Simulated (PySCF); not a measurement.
# GeH3Cl (chlorogermane): levels of theory compared

We compute a comparison of 5 runs (wB97X/6-31G, B3LYP/6-31G*, M06-2X/cc-pVDZ, BP86/def2-TZVP, B3LYP/pcseg-2) of GeH3Cl (chlorogermane). The job is set up through a Python script.

The calculation is run with PySCF 2.14.0.

**Experimental background.**

The values here refer to the free GeH₃Cl molecule, a symmetric top of C₃ᵥ symmetry, and all are compiled values from reference works. The Ge–Cl bond length is 2.150 Å, from infrared and microwave spectroscopy of the gas [3]. The total electric dipole moment in the gas phase is 2.13 ± 0.02 D [2].

Vibrational spectroscopy of the gas gives all six fundamentals, three of species a₁ and three doubly degenerate ones of species e. The Ge–H stretches lie at 2121 cm⁻¹ (ν₁, a₁) and 2129.1 cm⁻¹ (ν₄, e) [1]. The GeH₃ deformations follow at 848 cm⁻¹ (ν₂, a₁) and 874.7 cm⁻¹ (ν₅, e), and the GeH₃ rock at 603.9 cm⁻¹ (ν₆, e) [1]. The lowest fundamental, mainly the Ge–Cl stretch, is at 423 cm⁻¹ (ν₃, a₁) [1]. The two Ge–H stretches are thus only about 8 cm⁻¹ apart, with the degenerate one higher, while the two deformations differ by about 27 cm⁻¹ in the same order.

These are observed fundamentals, and anharmonicity places the two Ge–H stretches some tens of cm⁻¹ below the corresponding harmonic frequencies, with much smaller effects expected for the Ge–Cl stretch. The compiled values suit a general check of a calculation better than a fine test.

Sources

[1] a printed reference work, on vibrational frequencies of small polyatomic molecules
[2] a printed reference work, on gas-phase electric dipole moments of inorganic molecules
[3] a printed reference work, on gas-phase molecular structures, bond lengths and angles

This is context; the session makes no direct comparison.

**1. The system as given**

GeH3Cl has 5 atoms, charge 0, and is taken as a singlet. As SMILES, `[Cl][GeH3]`. Geometry: relaxed at PBE0-D4/def2-TZVP.

Bond lengths: Cl1–Ge2 2.155 Å, Ge2–H3 1.532 Å, Ge2–H4 1.532 Å, Ge2–H5 1.532 Å. Angles: Cl1–Ge2–H3 107.1°, Cl1–Ge2–H4 107.1°, Cl1–Ge2–H5 107.1°, H3–Ge2–H4 111.7°, H3–Ge2–H5 111.7°, H4–Ge2–H5 111.7°.

**2. Energy and gradient at wB97X/6-31G (run 1)**

The input, job.py:

```python
from pyscf import gto, dft

mol = gto.M(
    atom='''
Cl    -1.875800    -0.025100     0.641300
Ge     0.161800    -0.013900    -0.060600
H      0.160400     0.656200    -1.438100
H      0.619000    -1.473700    -0.140600
H      0.984500     0.782900     0.956700
''',
    verbose=3,
    spin=0,
    max_memory=1860,
    basis='6-31g',
)

mf = dft.RKS(mol, xc='wb97x')
mf.conv_tol = 1e-10
mf.grids.level = 5
mf.kernel()
if not mf.converged:
    mf = mf.newton().run(mf.mo_coeff, mf.mo_occ)

etot = mf.e_tot
print('Final energy', etot)
grad = mf.nuc_grad_method().kernel()
mf.analyze()
```

Run with:

```console
OMP_NUM_THREADS=1 python job.py
```

Standard output:

```text
converged SCF energy = -2538.66818151515
[... 15 lines left out ...]
MO #6   energy= -44.3388934831851  occ= 2
[... 7 lines left out ...]
MO #14  energy= -4.51140000062722  occ= 2
[... 7 lines left out ...]
MO #22  energy= -0.49405138567431  occ= 2
[... 7 lines left out ...]
MO #30  energy= 0.144566539337677  occ= 0
[... 7 lines left out ...]
MO #38  energy= 0.760338269058216  occ= 0
[... 7 lines left out ...]
MO #46  energy= 2.91787491800727   occ= 0
[... 6 lines left out ...]
Dipole moment(X, Y, Z, Debye):  2.93646,  0.01605, -1.01175
```

It took 36 s on 1 thread of Intel Xeon at 2.50GHz (Skylake/Cascade Lake), shared host; peak memory 0.49 GiB.

**3. Energy and gradient at B3LYP/6-31G(d) (spherical functions) (run 2)**

The input, geometry.xyz:

```xyz
5
ClGeH3
Cl    -1.875800    -0.025100     0.641300
Ge     0.161800    -0.013900    -0.060600
H      0.160400     0.656200    -1.438100
H      0.619000    -1.473700    -0.140600
H      0.984500     0.782900     0.956700
```

The input, input.py:

```python
from pyscf import gto, dft

mol = gto.M(
    atom='geometry.xyz',
    verbose=3,
    max_memory=1860,
    basis='6-31g*',
)

myscf = dft.RKS(mol, xc='b3lyp')
myscf.conv_tol = 1e-10
myscf.grids.level = 5
myscf.kernel()
if not myscf.converged:
    myscf = myscf.newton().run(myscf.mo_coeff, myscf.mo_occ)

e_tot = myscf.e_tot
print('E(%s) = %.9f' % ('B3LYP', e_tot))
grad = myscf.nuc_grad_method().kernel()
myscf.analyze()
```

Run with:

```console
OMP_NUM_THREADS=1 python input.py
```

Standard output:

```text
converged SCF energy = -2538.7873384659
[... 15 lines left out ...]
MO #6   energy= -44.3673665910645  occ= 2
[... 9 lines left out ...]
MO #16  energy= -1.24951325420051  occ= 2
[... 9 lines left out ...]
MO #26  energy= -0.307640044392417 occ= 2
[... 9 lines left out ...]
MO #36  energy= 0.395559032311667  occ= 0
[... 9 lines left out ...]
MO #46  energy= 0.945848987084078  occ= 0
[... 9 lines left out ...]
MO #56  energy= 3.43030277009955   occ= 0
[... 6 lines left out ...]
Dipole moment(X, Y, Z, Debye):  2.10114,  0.01146, -0.72397
```

Wall time 24 s (1 thread of Intel Xeon at 2.50GHz (Skylake/Cascade Lake), shared host); peak memory 0.57 GiB.

Runs 3 to 4 aren't shown in full; the table further down has their settings and results.

**4. Energy and forces at B3LYP/pcseg-2 (run 5)**

geometry.xyz is that of step 3.

The input, input.py:

```python
import pyscf.grad
from pyscf import gto, dft

mol = gto.Mole()
mol.atom = 'geometry.xyz'
mol.max_memory = 1860
mol.spin = 0
mol.verbose = 4
mol.basis = 'pcseg-2'
mol.build()

myscf = dft.RKS(mol, xc='b3lyp')
myscf.grids.level = 5
myscf.conv_tol = 1e-10
myscf.kernel()
if not myscf.converged:
    myscf = myscf.newton().run(myscf.mo_coeff, myscf.mo_occ)

energy = myscf.e_tot
print('E = %.10f Eh' % energy)
grad = myscf.Gradients().kernel()
dip = myscf.dip_moment()
pop, q = myscf.mulliken_pop()
```

Run with:

```console
OMP_NUM_THREADS=1 python input.py
```

Standard output:

```text
PySCF version 2.14.0

[... 71 lines left out ...]
converged SCF energy = -2539.17048208914
[... 13 lines left out ...]
Dipole moment(X, Y, Z, Debye):  1.90523,  0.01039, -0.65650
[... 125 lines left out ...]
charge of    4H =     -0.05144
```

Run time: 1.8 min. Hardware: 1 thread of Intel Xeon at 2.50GHz (Skylake/Cascade Lake), shared host; peak memory 1.3 GiB.

**5. The series**

```csv
run,level,energy (Eh),dipole moment (D),HOMO energy (eV),LUMO energy (eV),wall time
1,wB97X/6-31G,-2538.668182,3.11,-11.12,1.43,36 s
2,B3LYP/6-31G* (spherical functions),-2538.787338,2.22,-8.37,-0.59,24 s
3,M06-2X/cc-pVDZ,-2538.985516,2.15,-9.96,0.79,32 s
4,BP86/def2-TZVP,-2539.362159,1.86,-7.51,-1.31,45 s
5,B3LYP/pcseg-2,-2539.170482,2.02,-8.54,-0.74,1.8 min
```

**6. Results**

| quantity | value |
| --- | --- |
| run 5: total energy | -2539.17048 Eh |
| run 5: dipole moment | 2.02 D |
| run 5: HOMO energy | -8.54 eV |
| run 5: LUMO energy | -0.74 eV |
| run 5: HOMO–LUMO gap | 7.80 eV |
| run 5: largest force on an atom | 0.367 eV/Å |

What this shows: The dipole moment (its size) runs from 1.86 D (BP86/def2-TZVP) to 3.11 D (wB97X/6-31G). The two ends differ in method and basis. The HOMO–LUMO gap runs from 6.20 eV (BP86/def2-TZVP) to 12.55 eV (wB97X/6-31G). Totals of different functionals can't be ranked against each other. All runs together took 4.1 min, the longest 1.8 min.
